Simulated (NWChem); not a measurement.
# One shape, several levels: P2 (diphosphorus)

Wanted: a comparison of 6 runs (BHLYP/def2-TZVPPD, BLYP/def2-TZVPPD, PBE0/def2-TZVPPD, TPSS/def2-TZVPPD, MP2/STO-3G, MP2/def2-TZVPPD) of P2 (diphosphorus). 

Program for the calculation: NWChem 7.3.0.

1 further run of the same task is left out (set aside as unsound or not needed).

**Experimental background.**

Diphosphorus, P₂: measured properties of the free molecule

All the values here are for P₂ in the gas and are taken from reference works.

Spectroscopy gives the geometry and the vibration of the molecule in its electronic ground state, X ¹Σg⁺. Ultraviolet spectroscopy puts the equilibrium P–P distance at 1.8931 Å [8]. Other compiled equilibrium distances are 1.8939 Å [5] and 1.89 Å [7], so the two more closely quoted lengths differ by 0.0008 Å. The harmonic vibrational constant ωₑ is given as 780.89 cm⁻¹ [5] and 780.8 cm⁻¹ [7]. Both are harmonic constants, to be compared with a calculated harmonic frequency; the observed fundamental lies a few cm⁻¹ lower because the bond is anharmonic.

Ionisation of the neutral molecule requires 10.53 eV [9] or 10.56 eV [7], a difference of 0.03 eV.

For dissociation into two phosphorus atoms, the energy D₀ of the ground state is 5.031 eV [5]. A second compilation gives a dissociation energy of 5.03 eV [6], and a third gives a P–P bond energy of 117 kcal/mol [4], or about 5.1 eV. D₀ is counted from the lowest vibrational level, so the well depth from a static calculation has to be reduced by the zero-point energy, about 0.05 eV, before the two are compared.

Thermochemical data give the enthalpy of formation of the gas from white phosphorus. The compiled values are 144.0 ± 2 kJ/mol at 298.15 K [3] and 143.65 ± 2.1 kJ/mol [1], which agree well within their uncertainties. An older value, 33.82 kcal/mol at 298.15 K [2], is lower by roughly 2 kJ/mol. White phosphorus is not the most stable form of the element, and a calculation that takes black phosphorus as its reference should give a larger enthalpy of formation.

Sources

[1] a printed reference work, on standard thermodynamic properties of minerals and elements
[2] a printed reference work, on heats and free energies of formation of compounds
[3] a printed reference work, on standard thermochemical values of elements and compounds
[4] a printed reference work, on lone pairs, electronegativity and diatomic bond energies
[5] a printed reference work, on spectroscopic constants of diatomic molecules
[6] a printed reference work, on electron affinities and diatomic molecule dissociation energies
[7] a printed reference work, on atomic polarizabilities and spectroscopic constants of diatomic molecules
[8] a printed reference work, on gas-phase molecular structures of inorganic molecules
[9] a printed reference work, on ionic radii, ionisation potentials and electron affinities

The runs below aren't set against these values.

## (1) The system as given

The species is P2 (2 atoms), meant as a singlet with charge 0. SMILES: `P#P`. The bond length is the measured one.

Bond lengths: P1–P2 1.893 Å.

## (2) Energy and forces at BHLYP/def2-TZVPPD (run 1)

Contents of p2.nw:

```
start p2
memory total 2200 mb
geometry noautosym nocenter noautoz
  P      0.000000     0.000000     0.000000
  P      0.000000     0.000000     1.893400
end
basis spherical bse
  * library def2-TZVPPD
end
dft
  xc bhlyp
  grid fine
  convergence energy 1e-08
  iterations 100
  mulliken
  print medium
end
task dft gradient
```

Run with:

```console
nwchem p2.nw > p2.out
```

Output:

```text
[...]
          Wavefunction type:  closed shell.
          No. of atoms     :     2
          No. of electrons :    30
[...]
          Charge           :     0
          Spin multiplicity:     1
[...]
          AO basis - number of functions:    96
[...]
              XC Information
              --------------
                        BHLYP Method XC Functional
                     Hartree-Fock (Exact) Exchange  0.500
                        Slater Exchange Functional  0.500 local
                    Becke 1988 Exchange Functional  0.500 non-local
              Lee-Yang-Parr Correlation Functional  1.000
[...]
 d= 0,ls=0.0,diis     1   -682.6917890563 -7.46D+02  2.87D-03  2.58D-01     1.8
[...]
 d= 0,ls=0.0,diis     7   -682.7023470183 -7.65D-09  1.18D-07  1.07D-10     9.7
         Total DFT energy =     -682.702347018288
      One electron energy =    -1069.124137048692
           Coulomb energy =      369.966514554669
    Exchange-Corr. energy =      -46.428891116074
 Nuclear repulsion energy =       62.884166591809
[...]
      Total Density - Mulliken Population Analysis
     ---------------------------------------------
    Atom       Charge   Shell Charges
 -----------   ------   -------------------------------------------------------
    1 P   15    15.00   2.01  0.53  1.44  1.13  0.76  0.04  4.17  1.68  0.71  1.62  0.81  0.00  0.04  0.07  0.00  0.01
    2 P   15    15.00   2.01  0.53  1.44  1.13  0.76  0.04  4.17  1.68  0.71  1.62  0.81  0.00  0.04  0.07  0.00  0.01
[...]
  wavefunction    = closed shell
                         DFT ENERGY GRADIENTS
    atom               coordinates                        gradient
                 x          y          z           x          y          z
   1 P       0.000000   0.000000   0.000000    0.000000   0.000000  -0.022205
   2 P       0.000000   0.000000   3.578007   -0.000000  -0.000000   0.022205
[...]
```

Wall time 14 s (1 thread of Intel Xeon Platinum 8375C at 2.90GHz (Ice Lake), shared host); peak memory 0.13 GiB.

## (3) Energy and gradient at BLYP/def2-TZVPPD (run 2)

Contents of input.xyz:

```xyz
2

P      0.000000     0.000000     0.000000
P      0.000000     0.000000     1.893400
```

Contents of run.py:

```python
from ase.io import read
from ase.calculators.nwchem import NWChem

mol = read('input.xyz')

calc = NWChem(
    label='input',
    theory='dft',
    memory='2200 mb',
    basis='def2-TZVPPD',
    basispar='spherical bse',
    dft={'xc': 'becke88 lyp', 'mult': '1', 'grid': 'fine', 'convergence': 'energy 1e-08', 'iterations': '100', 'mulliken': None},
)
mol.calc = calc

forces = mol.get_forces()
e = mol.get_potential_energy()
print(f"E = {e:.6f} eV")
print("forces (eV/A):")
for s, f in zip(mol.symbols, forces):
    print(f"{s:2s} {f[0]:10.5f} {f[1]:10.5f} {f[2]:10.5f}")
print("dipole (e A):", mol.get_dipole_moment().round(4))
```

Run with:

```console
export ASE_NWCHEM_COMMAND="nwchem PREFIX.nwi > PREFIX.nwo"
python run.py
```

Output:

```text
E = -18577.840308 eV
forces (eV/A):
P     0.00000    0.00000   -0.60652
P    -0.00000   -0.00000    0.60652
dipole (e A): [-0.     -0.     -0.0006]
```

The calculator wrote input.nwi:

```
title "input"

permanent_dir input

scratch_dir input

start input

geometry units angstrom nocenter noautosym noautoz
  P  0.0000000000000000e+00 0.0000000000000000e+00 0.0000000000000000e+00
  P  0.0000000000000000e+00 0.0000000000000000e+00 1.8934000000000000e+00
end

memory 2200 mb

basis spherical bse noprint
   * library def2-TZVPPD
end

dft
  xc becke88 lyp
  mult 1
  grid fine
  convergence energy 1e-08
  iterations 100
  mulliken
end

task dft gradient
```

input.nwo, shortened:

```text
[...]
         Total DFT energy =     -682.723044365546
[...]
  wavefunction    = closed shell
                         DFT ENERGY GRADIENTS
    atom               coordinates                        gradient
                 x          y          z           x          y          z
   1 P       0.000000   0.000000   0.000000   -0.000000  -0.000000   0.011795
   2 P       0.000000   0.000000   3.578007    0.000000   0.000000  -0.011795
[...]
```

It took 14 s on 1 thread of Intel Xeon Platinum 8375C at 2.90GHz (Ice Lake), shared host; peak memory 0.13 GiB.

Runs 3 to 4 aren't shown in full; the table further down has their settings and results.

## (4) Energy and forces at MP2/STO-3G (run 5)

Contents of calc.nw:

```
start calc
memory 2200 mb
charge 0
geometry units angstroms noautosym nocenter noautoz
  P        0.000000       0.000000       0.000000
  P        0.000000       0.000000       1.893400
end
basis "ao basis" spherical bse
  * library STO-3G
end
scf
  thresh 1e-08
  maxiter 80
end
mp2
  freeze core 10
  tight
end
task mp2 gradient
```

Run with:

```console
nwchem calc.nw > calc.out
```

Output:

```text
[...]
  functions       =    18
[...]
  wavefunction    = RHF
[...]
         Total SCF energy =   -673.755909597774
      One-electron energy =  -1065.970131640574
      Two-electron energy =    329.330055450990
 Nuclear repulsion energy =     62.884166591809
        Time for solution =      0.2s
[...]
          Total MP2 energy          -673.910819846919
[...]
                         mp2 ENERGY GRADIENTS
    atom               coordinates                        gradient
                 x          y          z           x          y          z
   1 P       0.000000   0.000000   0.000000    0.000000   0.000000   0.032182
   2 P       0.000000   0.000000   3.578007   -0.000000  -0.000000  -0.032182
[...]
```

Wall time 1.3 s (1 thread of Intel Xeon Platinum 8375C at 2.90GHz (Ice Lake), shared host); peak memory 0.1 GiB.

## (5) Energy and forces at MP2/def2-TZVPPD (run 6)

Contents of m1.nw:

```
start m1
memory total 2200 mb

geometry units au noautosym nocenter noautoz
  P      0.00000000     0.00000000     0.00000000
  P      0.00000000     0.00000000     3.57800744
end

basis spherical bse
  * library def2-TZVPPD
end

scf
  thresh 1e-08
  maxiter 80
  print low
end

mp2
  freeze core 10
  tight
end

task mp2 gradient
```

Run with:

```console
nwchem m1.nw > m1.out
```

Output:

```text
[...]
  functions       =    96
[...]
  wavefunction    = RHF
[...]
         Total SCF energy =   -681.481123369330
      One-electron energy =  -1068.577119454008
      Two-electron energy =    324.211833943305
 Nuclear repulsion energy =     62.884162141373
        Time for solution =     10.1s
[...]
          Total MP2 energy          -681.761309404111
[...]
                         mp2 ENERGY GRADIENTS
    atom               coordinates                        gradient
                 x          y          z           x          y          z
   1 P       0.000000   0.000000   0.000000    0.000000   0.000000   0.015492
   2 P       0.000000   0.000000   3.578007   -0.000000  -0.000000  -0.015492
[...]
```

Run time: 32 s. Hardware: 1 thread of Intel Xeon Platinum 8375C at 2.90GHz (Ice Lake), shared host; peak memory 0.2 GiB.

## (6) Overview of the runs

| run | level | integration grid | iteration cap | energy (Eh) | dipole moment (D) | HOMO energy (eV) | LUMO energy (eV) | wall time |
| --- | --- | --- | --- | --- | --- | --- | --- | --- |
| 1 | BHLYP/def2-TZVPPD | fine | 100 | -682.702347 | 0.00 | -8.84 | -1.67 | 14 s |
| 2 | BLYP/def2-TZVPPD | fine | 100 | -682.723044 | 0.00 | -6.87 | -3.23 | 14 s |
| 3 | PBE0/def2-TZVPPD | fine | 100 | -682.448569 | 0.00 | -8.09 | -2.61 | 13 s |
| 4 | TPSS/def2-TZVPPD | fine | 100 | -682.755143 | 0.01 | -7.18 | -3.35 | 18 s |
| 5 | MP2/STO-3G | – | 80 | -673.910820 | 0.00 | -5.77 | 6.32 | 1.3 s |
| 6 | MP2/def2-TZVPPD | – | 80 | -681.761309 | 0.00 | – | – | 32 s |

## (7) Outcome

| quantity | value |
| --- | --- |
| run 6: total energy | -681.76131 Eh |
| run 6: dipole moment (of the density that the program reports) | 0.00 D |
| run 6: correlation energy (10 core orbitals frozen) | -280.2 mEh |
| run 6: largest force on an atom | 0.797 eV/Å |

Over runs 1, 2, 3, 4 the HOMO–LUMO gap runs from 3.64 eV (BLYP/def2-TZVPPD) to 7.16 eV (BHLYP/def2-TZVPPD). Totals of different functionals can't be ranked against each other. In run 5 the basis is minimal, so the values are rough. All runs together took 93 s, the longest 32 s.
